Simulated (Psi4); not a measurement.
# HF/STO-3G run of GeCl2 (SMILES Cl[Ge]Cl)

What is the vertical ionisation energy of GeCl2 at HF/STO-3G? 

The calculation is run with Psi4 1.11.

11 further runs of the same task are left out: 7 that didn't finish, 4 set aside as unsound or not needed.

**What is known from experiment.**

The values below come from reference works and concern the single bent molecule, in the gas except where a matrix is named.

Gas electron diffraction gives a Ge–Cl bond length of 2.183 Å and a Cl–Ge–Cl angle of 100.3° [2]. Both are thermal averages. Vibrational averaging makes the diffraction distance longer than the equilibrium distance r_e, by roughly 0.01 Å here, so it does not allow a direct test of r_e at the level of thousandths of an ångström.

For the ¹A₁ ground state in the gas, the symmetric stretch ν₁ is 391 cm⁻¹ and the bend ν₂ is 159 cm⁻¹ [3]. Raman spectra of the molecule isolated in solid N₂ at 5 K give ν₁ = 390 cm⁻¹ and ν₃ = 362 cm⁻¹ [4]. The ν₃ value thus belongs to a molecule perturbed by its host and is a looser guide to the free one.

The origin T₀₀ of the transition from ¹A₁ to the triplet ³B₁ lies at 22315.0 cm⁻¹ [3]. It connects vibrational ground levels, so its counterpart is an adiabatic singlet–triplet separation with zero-point energies included, not a vertical excitation.

The enthalpy of formation of the gas from the elements at 298 K is −171 ± 5 kJ/mol [1], which allows a check on energies only to within that margin.

Sources

[1] a printed reference work, on enthalpies of formation of free radicals
[2] a printed reference work, on gas-phase molecular structures, bond lengths and angles
[3] a printed reference work, on spectroscopy of triatomic heavy carbene analogs
[4] a printed reference work, on Raman vibrational frequencies of matrix-isolated small molecules

This is context; the session makes no direct comparison.

## Step 1: The structure to begin with

GeCl2: 3 atoms, total charge 0, spin state singlet. As SMILES, `Cl[Ge]Cl`. Geometry: relaxed at PBE0-D4/def2-TZVP.

Bond lengths: Cl1–Ge2 2.182 Å, Ge2–Cl3 2.182 Å. Angles: Cl1–Ge2–Cl3 100.0°.

## Step 2: Energy and gradient at HF/STO-3G

cl2ge.json

```json
{
  "schema_name": "qcschema_input",
  "schema_version": 1,
  "molecule": {
    "schema_name": "qcschema_molecule",
    "schema_version": 2,
    "symbols": ["Cl", "Ge", "Cl"],
    "geometry": [-0.12362588, -3.17791463, 0.79886282, -0.79597154, 0.1269329, -1.57228993, 0.91959742, 3.05096283, 0.77340821],
    "molecular_charge": 0,
    "molecular_multiplicity": 1,
    "fix_symmetry": "c1",
    "fix_com": true,
    "fix_orientation": true
  },
  "driver": "gradient",
  "model": {
    "method": "hf",
    "basis": "STO-3G"
  },
  "keywords": {
    "reference": "rhf",
    "puream": true,
    "e_convergence": 1e-09,
    "d_convergence": 1e-08,
    "scf_type": "pk",
    "scf_properties": ["MAYER_INDICES", "QUADRUPOLE", "WIBERG_LOWDIN_INDICES"]
  }
}
```

On the command line:

```bash
$ psi4 --qcschema cl2ge.json -n 1 --memory 2200MB
```

stdout:

```text
[...]
  Running in c1 symmetry.
[...]
  Nuclear repulsion =  309.669448072651790
[...]
  Multiplicity = 1
[...]
  Nalpha       = 33
  Nbeta        = 33
[...]
    Number of basis functions: 36
[...]
   @RHF iter   1: -2960.77498117701271   -3.05343e+00   1.56432e-02 ADIIS/DIIS
[...]
   @RHF iter  10: -2961.00260772748970   -3.18323e-12   6.44931e-09 DIIS
[...]
    Orbital Energies [Eh]
    ---------------------
    Doubly Occupied:
       1A   -400.610167     2A   -103.643004     3A   -103.642983
       4A    -50.454583     5A    -45.518141     6A    -45.517047
       7A    -45.516421     8A    -10.336616     9A    -10.336399
      10A     -7.779819    11A     -7.779524    12A     -7.775463
      13A     -7.775400    14A     -7.774940    15A     -7.774752
      16A     -6.555846    17A     -4.596393    18A     -4.594334
      19A     -4.590164    20A     -1.023697    21A     -0.993467
      22A     -0.734200    23A     -0.732543    24A     -0.729947
      25A     -0.726545    26A     -0.722112    27A     -0.587578
      28A     -0.448881    29A     -0.425270    30A     -0.418957
      31A     -0.390728    32A     -0.381082    33A     -0.304133
[...]
  @RHF Final Energy: -2961.00260772748970
   => Energetics <=
    Nuclear Repulsion Energy =            309.6694480726517895
    One-Electron Energy =               -4758.9618369626696222
    Two-Electron Energy =                1488.2897811625277882
    Total Energy =                      -2961.0026077274897034
[...]
 Multipole Moments:
 ------------------------------------------------------------------------------------
     Multipole            Electronic (a.u.)      Nuclear  (a.u.)        Total (a.u.)
 ------------------------------------------------------------------------------------
 L = 1.  Multiply by 2.5417464519 to convert [e a0] to [Debye]
 Dipole X            :         11.4116388          -11.9395731           -0.5279343
 Dipole Y            :         -1.8193855            1.9036722            0.0842867
 Dipole Z            :         22.5418106          -23.5846703           -1.0428597
 Magnitude           :                                                    1.1719109
 L = 2.  Multiply by 1.3450342976 to convert [e a0^2] to [Debye ang]
 Quadrupole XX       :        -62.1040299           34.9102893          -27.1937406
 Quadrupole XY       :        -52.4968673           51.1418914           -1.3549758
[...]
  -Total Gradient:
     Atom            X                  Y                   Z
    ------   -----------------  -----------------  -----------------
       1       -0.000182496012    -0.011377634185     0.003360402613
       2       -0.003348474805     0.000548871887    -0.006619096267
       3        0.003530970705     0.010828762317     0.003258693483
[...]
```

The result, in JSON:

```text
{
 "driver": "gradient",
 "model": {
  "method": "hf",
  "basis": "STO-3G"
 },
 "success": true,
 "return_result": [-0.00018249601157830503, -0.011377634184543267, 0.003360402612558794, -0.0033484748052084318, 0.0005488718869084419, -0.006619096267006824, 0.00353097070505462, 0.010828762317210833, 0.0032586934832820047],
 "properties": {
  "calcinfo_nbasis": 36,
  "calcinfo_nmo": 36,
  "calcinfo_nalpha": 33,
  "calcinfo_nbeta": 33,
  "calcinfo_natom": 3,
  "nuclear_repulsion_energy": 309.6694480726518,
  "return_energy": -2961.0026077274897,
  "return_gradient": [-0.00018249601157830503, -0.011377634184543267, 0.003360402612558794, -0.0033484748052084318, 0.0005488718869084419, -0.006619096267006824, 0.00353097070505462, 0.010828762317210833, 0.0032586934832820047],
  "scf_one_electron_energy": -4758.96183696267,
  "scf_two_electron_energy": 1488.2897811625278,
  "scf_dipole_moment": [-0.527934251568027, 0.0842866910505835, -1.0428596526717264],
  "scf_total_energy": -2961.0026077274897,
  "scf_total_gradient": [-0.00018249601157830503, -0.011377634184543267, 0.003360402612558794, -0.0033484748052084318, 0.0005488718869084419, -0.006619096267006824, 0.00353097070505462, 0.010828762317210833, 0.0032586934832820047],
  "scf_iterations": 10
 }
}
```

It took 7.2 s on 1 thread of Intel Xeon at 2.50GHz (Skylake/Cascade Lake), shared host; peak memory 0.2 GiB.

## Step 3: The doublet cation, same level

cl2ge.in

```
memory 2.2 GB

molecule geom {
  1 2
  Cl    -0.065420    -1.681680     0.422740
  Ge    -0.421210     0.067170    -0.832020
  Cl     0.486630     1.614500     0.409270
  symmetry c1
  no_reorient
  no_com
}

set basis STO-3G
set reference uhf
set puream true
set e_convergence 1e-09
set d_convergence 1e-08
set scf_type pk
set maxiter 100

e, wfn = gradient('hf', return_wfn=True)
```

On the command line:

```bash
$ psi4 -i cl2ge.in -o cl2ge.out -n 1
```

cl2ge.out:

```text
[...]
  Running in c1 symmetry.
[...]
  Nuclear repulsion =  309.669447877201549
[...]
  Multiplicity = 2
[...]
  Nalpha       = 33
  Nbeta        = 32
[...]
    Number of basis functions: 36
[...]
   @UHF iter   1: -2960.41151386970523   -2.68996e+00   1.69773e-02 DIIS/ADIIS
[...]
   @UHF iter  14: -2960.71203716361015   -4.54747e-13   1.99994e-09 DIIS
[...]
   @S^2 Observed:                7.722423862E-01
[...]
    Orbital Energies [Eh]
    ---------------------
    Alpha Occupied:
       1A   -400.967208     2A   -103.982042     3A   -103.982036
       4A    -50.808042     5A    -45.872020     6A    -45.871633
       7A    -45.870020     8A    -10.660319     9A    -10.660108
      10A     -8.108335    11A     -8.108179    12A     -8.097476
      13A     -8.097422    14A     -8.097417    15A     -8.097370
      16A     -6.903624    17A     -4.943909    18A     -4.943578
      19A     -4.939539    20A     -1.297830    21A     -1.268083
      22A     -1.080780    23A     -1.079728    24A     -1.079695
      25A     -1.076248    26A     -1.069436    27A     -0.873390
      28A     -0.729152    29A     -0.703846    30A     -0.681759
      31A     -0.650018    32A     -0.642676    33A     -0.625704
[...]
  @UHF Final Energy: -2960.71203716361015
   => Energetics <=
    Nuclear Repulsion Energy =            309.6694478772015486
    One-Electron Energy =               -4737.9450669075667975
    Two-Electron Energy =                1467.5635818667553849
    Total Energy =                      -2960.7120371636101481
  UHF NO Occupations:
  HONO-2 :   31  A 1.9957912
  HONO-1 :   32  A 1.9933853
[...]
 Multipole Moments:
 ------------------------------------------------------------------------------------
     Multipole            Electronic (a.u.)      Nuclear  (a.u.)        Total (a.u.)
 ------------------------------------------------------------------------------------
 L = 1.  Multiply by 2.5417464519 to convert [e a0] to [Debye]
 Dipole X            :         10.9406157          -11.9395731           -0.9989574
 Dipole Y            :         -1.7443782            1.9036723            0.1592941
 Dipole Z            :         21.6114254          -23.5846702           -1.9732448
 Magnitude           :                                                    2.2174277
[...]
  -Total Gradient:
     Atom            X                  Y                   Z
    ------   -----------------  -----------------  -----------------
       1        0.009709476320    -0.015278816564     0.023658001737
       2       -0.023893472897     0.003819798384    -0.047199854361
       3        0.014183996581     0.011459018160     0.023541852607
[...]
```

Wall time 5.7 s (1 thread of Intel Xeon at 2.50GHz (Skylake/Cascade Lake), shared host); peak memory 0.2 GiB.

## Step 4: Outcome

At HF/STO-3G:

```
                                          quantity           value
                       singlet GeCl2: total energy  -2961.00261 Eh
                      singlet GeCl2: dipole moment          2.98 D
                        singlet GeCl2: HOMO energy        -8.28 eV
                        singlet GeCl2: LUMO energy         2.78 eV
                      singlet GeCl2: HOMO–LUMO gap        11.06 eV
           singlet GeCl2: largest force on an atom      0.610 eV/Å
                      doublet cation: total energy  -2960.71204 Eh
doublet cation: HOMO energy (highest over α and β)       -17.03 eV
 doublet cation: LUMO energy (lowest over α and β)        -7.51 eV
                              doublet cation: ⟨S²⟩           0.772
          doublet cation: largest force on an atom      2.727 eV/Å
vertical ionisation energy (to the doublet cation)        7.907 eV
```

The vertical ionisation energy comes to 7.91 eV (763 kJ/mol). The largest force (singlet GeCl2) is 0.61 eV/Å: the shape isn't a stationary point for this species at this level. −ε(HOMO) before ionisation, 8.28 eV, is 0.37 eV above this ionisation energy. 
